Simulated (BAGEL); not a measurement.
**CH2 (SMILES [CH2]): FCI/STO-3G (density fitting with qzvpp-jkfit)**

Aim: the vertical ionisation energy of CH2 at FCI/STO-3G (density fitting with qzvpp-jkfit), from 2 runs. 

The calculation is run with BAGEL 1.2.2.

18 further runs of the same task are left out: 2 that didn't finish, 16 set aside as unsound or not needed.

**Experimental background.**

Methylene has a triplet ground state, ³B₁, and a low-lying singlet, ¹A₁, which must be kept apart in any comparison. Compiled gas-phase enthalpies of formation are 392.9 kJ/mol at 0 K and 392 kJ/mol at 298 K [2], with a further standard value of 390.4 kJ/mol [3]. They fit the triplet, since the singlet lies roughly 40 kJ/mol higher. An old compiled value, 92.25 ± 1 kcal/mol at 0 K [1], is about 7 kJ/mol below the other 0 K value, a gap wider than its own uncertainty, and is doubtful. In a calculation that goes through atomisation, zero-point motion matters most: it makes the 0 K atomisation energy roughly 45 kJ/mol smaller than the static one. ZEKE photoelectron spectroscopy of the gas-phase radical gives an adiabatic ionisation energy of 10.3864 ± 0.0004 eV from the triplet ground state [5]. A compiled first ionisation energy of 10.396 eV [6] is higher by about 0.01 eV, far more than the ZEKE uncertainty. The compiled electron affinity is 0.652 ± 0.006 eV [4].

The compiled C–H length in the triplet is 1.078 Å [9] or, in an older value, 1.08 Å [8]; another compilation gives 1.085 Å for methylene without naming the state [7], which is somewhat too long for the triplet and should not be preferred. In the singlet the bond is longer, 1.111 Å [9]. The H–C–H angle separates the two states far more clearly. A spectroscopic value of 136° [10] fits the triplet, though it is an older figure and later work gives about 134°. For the singlet the compiled angles are 102.4° [8] and 103.2° [11]; the second is an old value, and later work supports the first. The triplet bends easily towards linearity, so vibrational averaging opens its angle beyond the equilibrium one. These compiled geometries serve to identify the state rather than as fine tests of a method.

Sources

[1] a printed reference work, on enthalpies of formation of small gas molecules
[2] a printed reference work, on gas-phase heats of formation of small molecules
[3] a printed reference work, on standard thermodynamic properties of chemical substances
[4] a printed reference work, on electron affinities of molecules and radicals
[5] a printed reference work, on photoelectron spectroscopy and thermochemistry of reactive organic molecules
[6] a printed reference work, on gas-phase proton affinities and ionisation energies
[7] a printed reference work, on fitting interatomic potentials for hydrocarbons
[8] a printed reference work, on diatomics-in-molecules potential energy surfaces of small hydrides
[9] a printed reference work, on equilibrium geometries of small main-group molecules
[10] a printed reference work, on molecular orbital theory and small molecule structures
[11] a printed reference work, on semiempirical molecular orbital calculations of molecular geometries

This is context; the session makes no direct comparison.

## (1) The system as given

The species is CH2 (3 atoms), meant as a triplet with charge 0. As SMILES, `[CH2]`. The coordinates come from a GFN2-xTB relaxation.

Bond lengths: C1–H2 1.062 Å, C1–H3 1.062 Å. Angles: H2–C1–H3 135.1°.

## (2) The energy at FCI/STO-3G (density fitting with qzvpp-jkfit)

File input.json:

```json
{ "bagel": [

{
  "title": "molecule",
  "basis": "sto-3g",
  "df_basis": "qzvpp-jkfit",
  "angstrom": true,
  "geometry": [
    { "atom": "C", "xyz": [    0.161210,   -0.206190,    0.067950 ] },
    { "atom": "H", "xyz": [    0.548430,    0.731710,    0.380840 ] },
    { "atom": "H", "xyz": [   -0.709640,   -0.525520,   -0.448790 ] }
  ]
},
{
  "title": "hf"
},
{
  "title": "fci",
  "nstate": 1,
  "ncore": 1,
  "nspin": 2
}

]}
```

The run is started by

```
BAGEL_NUM_THREADS=1 BAGEL input.json > input.out
```

Output:

```text
* using 1 threads per process

  ===============================================================
  ===============================================================

  *** Geometry ***

  { "atom" : "C", "xyz" : [      0.304643,     -0.389643,      0.128407 ] },
  { "atom" : "H", "xyz" : [      1.036382,      1.382732,      0.719683 ] },
  { "atom" : "H", "xyz" : [     -1.341025,     -0.993089,     -0.848090 ] },

  Number of auxiliary basis functions:      111

  Since a DF basis is specified, we compute 2- and 3-index integrals:
    o Being stored without compression. Storage requirement is 0.000 GB

  Number of basis functions:        7
  Number of electrons      :        8

    * METHOD: MOLECULE                             0.02

  *** RHF ***

  === Nuclear Repulsion ===
     6.2501271128

      * DIIS with orbital gradients will be used.

  === RHF iteration (sto-3g) ===
      0        -38.32908649          0.00973297           0.00
      1        -38.33432646          0.00395707           0.00
      2        -38.33550716          0.00062594           0.00
      3        -38.33553720          0.00006097           0.00
      4        -38.33553738          0.00000363           0.00
      5        -38.33553738          0.00000007           0.00
      6        -38.33553738          0.00000000           0.00
    * SCF iteration converged.

    * Permanent dipole moment:
           (    0.368002,    -0.470619,     0.155119) a.u.

    * METHOD: HF                                   0.02

  ---------------------------
        FCI calculation
  ---------------------------

  Performs exactly the same way as Knowles & Handy 1984 CPL

  o alpha-beta strings
      length:            30
  o size of the space
      determinant space:  225
      spin-adapted space: 189

  o single displacement lists (alpha)
      length:           180
  o single displacement lists (beta)
      length:           150

     guess   0:   closed 11....               open ..11..

  === FCI iteration ===

      0  0       -38.42535395     1.75e-02      0.00
      1  0       -38.46846312     3.76e-03      0.00
      2  0       -38.47014865     7.71e-04      0.00
      3  0       -38.47022284     1.62e-04      0.00
      4  0       -38.47022604     3.19e-05      0.00
      5  0       -38.47022615     6.76e-06      0.00
      6  0       -38.47022616     1.19e-06      0.00
      7  0       -38.47022616     2.16e-07      0.00
      8  0       -38.47022616     3.44e-08      0.00
      9  0       -38.47022616     7.35e-09      0.00
     10  0       -38.47022616     9.47e-10      0.00
     11  0       -38.47022616     1.40e-10      0.00
     12  0 *     -38.47022616     1.94e-11      0.00

     * ci vector, state   0, <S^2> = 2.0000
       22aa..     0.9832229130
       a2aba.     0.0622319326
       a2aab.     0.0589334649
       2.aa.2    -0.0550774692
       a22a..    -0.0536062486
       2.aa2.    -0.0527237931
       .2aa2.    -0.0523447844

    * METHOD: FCI                                  0.00

  ===============================================================
```

Run time: 0.16 s. Hardware: 1 thread of Arm Neoverse V1, shared host.

## (3) The doublet cation

File calc.json:

```json
{ "bagel" : [

{
  "title" : "molecule",
  "basis" : "sto-3g",
  "df_basis" : "qzvpp-jkfit",
  "angstrom" : true,
  "geometry" : [
    { "atom" : "C", "xyz" : [    0.161210,   -0.206190,    0.067950 ] },
    { "atom" : "H", "xyz" : [    0.548430,    0.731710,    0.380840 ] },
    { "atom" : "H", "xyz" : [   -0.709640,   -0.525520,   -0.448790 ] }
  ]
},
{ "title" : "hf", "charge" : 2 },
{ "title" : "fci", "nstate" : 1, "charge" : 1, "ncore" : 1, "nspin" : 1 }

]}
```

The run is started by

```
BAGEL_NUM_THREADS=1 BAGEL calc.json > calc.out
```

Output:

```text
* using 1 threads per process

  ===============================================================
  ===============================================================

  *** Geometry ***

  { "atom" : "C", "xyz" : [      0.304643,     -0.389643,      0.128407 ] },
  { "atom" : "H", "xyz" : [      1.036382,      1.382732,      0.719683 ] },
  { "atom" : "H", "xyz" : [     -1.341025,     -0.993089,     -0.848090 ] },

  Number of auxiliary basis functions:      111

  Since a DF basis is specified, we compute 2- and 3-index integrals:
    o Being stored without compression. Storage requirement is 0.000 GB

  Number of basis functions:        7
  Number of electrons      :        8

    * METHOD: MOLECULE                             0.02

  *** RHF ***

  === Nuclear Repulsion ===
     6.2501271128

      * DIIS with orbital gradients will be used.

  === RHF iteration (sto-3g) ===
      0        -37.16301740          0.07319782           0.00
      1        -37.26633405          0.01023403           0.00
      2        -37.26793605          0.00288001           0.00
      3        -37.26806320          0.00012004           0.00
      4        -37.26806338          0.00000129           0.00
      5        -37.26806338          0.00000009           0.00
      6        -37.26806338          0.00000001           0.00
    * SCF iteration converged.

    * Permanent dipole moment:
           (   -0.014766,     0.018801,    -0.006232) a.u.

    * METHOD: HF                                   0.02

  ---------------------------
        FCI calculation
  ---------------------------

  Performs exactly the same way as Knowles & Handy 1984 CPL

  o alpha-beta strings
      length:            35
  o size of the space
      determinant space:  300
      spin-adapted space: 210

  o single displacement lists (alpha)
      length:           240
  o single displacement lists (beta)
      length:           150

     guess   0:   closed 11....               open ..1...

  === FCI iteration ===

      0  0       -38.07417908     1.87e-02      0.00
      1  0       -38.14570432     5.16e-03      0.00
      2  0       -38.14972832     9.08e-04      0.00
      3  0       -38.14984999     1.53e-04      0.00
      4  0       -38.14985371     2.88e-05      0.00
      5  0       -38.14985384     6.63e-06      0.00
      6  0       -38.14985385     1.44e-06      0.00
      7  0       -38.14985385     2.87e-07      0.00
      8  0       -38.14985385     5.60e-08      0.00
      9  0       -38.14985385     1.32e-08      0.00
     10  0       -38.14985385     2.16e-09      0.00
     11  0       -38.14985385     3.32e-10      0.00
     12  0 *     -38.14985385     5.36e-11      0.00

     * ci vector, state   0, <S^2> = 0.7500
       22a...     0.9699093527
       2aa..b    -0.1142063645
       a22...    -0.0921563761
       2ba..a     0.0885210309
       .2a2..     0.0776059125
       a2a.b.     0.0723529061

    * METHOD: FCI                                  0.00

  ===============================================================
```

Run time: 0.16 s. Hardware: 1 thread of Arm Neoverse V1, shared host.

## (4) What came out

At FCI/STO-3G (density fitting with qzvpp-jkfit), 1 core orbital frozen:

| quantity | value |
| --- | --- |
| triplet CH2: total energy | -38.47023 Eh |
| doublet cation: total energy | -38.14985 Eh |
| vertical ionisation energy (to the doublet cation) | 8.718 eV |

**Reading.** The vertical ionisation energy comes to 8.72 eV (201 kcal/mol). In a minimal basis such a difference can be off by several eV, whatever the method.
